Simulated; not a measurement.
# BaZrO3: the cost of one run

Method: DFT LDA, scalar-relativistic, plane waves, PAW.

The COD entry's cell or inner coordinates are ideal or old and differ from later refinements, so a difference from it is no clean test against experiment.

9 further runs of the same task are left out: 9 set aside as unsound or not needed.

**1. The system as given**

It takes space group Pm-3m (No. 221, cubic). Conventional cell: a = 4.181 Å, b = 4.181 Å, c = 4.181 Å, α = 90.00°, β = 90.00°, γ = 90.00°. Ba (site symmetry m-3m) has 12 O at 2.96 Å as nearest neighbours. Around Zr (site symmetry m-3m) lie 6 O at 2.09 Å. O (site symmetry 4/mmm) has 2 Zr at 2.09 Å and 4 Ba at 2.96 Å as nearest neighbours.

As a file:

```cif
data_structure
_symmetry_space_group_name_H-M 'Pm-3m'
_symmetry_Int_Tables_number 221
_cell_length_a 4.1815
_cell_length_b 4.1815
_cell_length_c 4.1815
_cell_angle_alpha 90.000
_cell_angle_beta 90.000
_cell_angle_gamma 90.000
_cell_volume 73.11
loop_
_atom_site_label
_atom_site_type_symbol
_atom_site_symmetry_multiplicity
_atom_site_Wyckoff_symbol
_atom_site_fract_x
_atom_site_fract_y
_atom_site_fract_z
_atom_site_occupancy
Ba1 Ba 1 b 0.50000 0.50000 0.50000 1
Zr1 Zr 1 a 0.00000 0.00000 0.00000 1
O1 O 3 d 0.50000 0.00000 0.00000 1
```

The structure comes from the Crystallography Open Database.

**5. Plan of the scan**

The energy is mapped over two homogeneous strains (x along [1 0 0], y along [0 1 0], z along [0 0 1] of the conventional cell).

- normal strain along x: 9 values from −11.00 to 11.00 %
- normal strain along y: 9 values from −11.00 to 11.00 %

Nothing else is relaxed (symmetry fixes all fractional coordinates). Energies count from the relaxed crystal. Points are written as (first, second).

(The set-up runs are not shown.)

**6. Grid point (−5.50 %, 0.00 %)**

input.yaml

```yaml
crystal:
  lattice:
    - [3.9193442992, 0.0, 0.0]
    - [0.0, 4.1474542849, 0.0]
    - [0.0, 0.0, 4.1474542849]
  atoms:
    - { symbol: Ba, position: [0.5, 0.5, 0.5] }
    - { symbol: Zr, position: [0.0, 0.0, 0.0] }
    - { symbol: O, position: [0.5, 0.0, 0.0] }
    - { symbol: O, position: [0.0, 0.5, 0.0] }
    - { symbol: O, position: [0.0, 0.0, 0.5] }
basis:
  ecutwfc: 520.0
kpoints:
  mp_grid: { grid: [6, 6, 6] }
hamiltonian:
  xc: lda
scf:
  occupations: { method: gaussian, width: 0.05 }
output:
  forces: true
  stress: true
  eigenvalues: true
```

The run is started by

```sh
dft run input.yaml --threads 1 --pin off --max-ram 2048MiB --backend cpu --events-out ev --progress --plain --runs-dir out
```

Q: Estimate wall time and peak memory on 1 thread of Intel Xeon Platinum 8488C (Sapphire Rapids), shared host.

About 3.5 s, with a peak of 0.44 GiB.
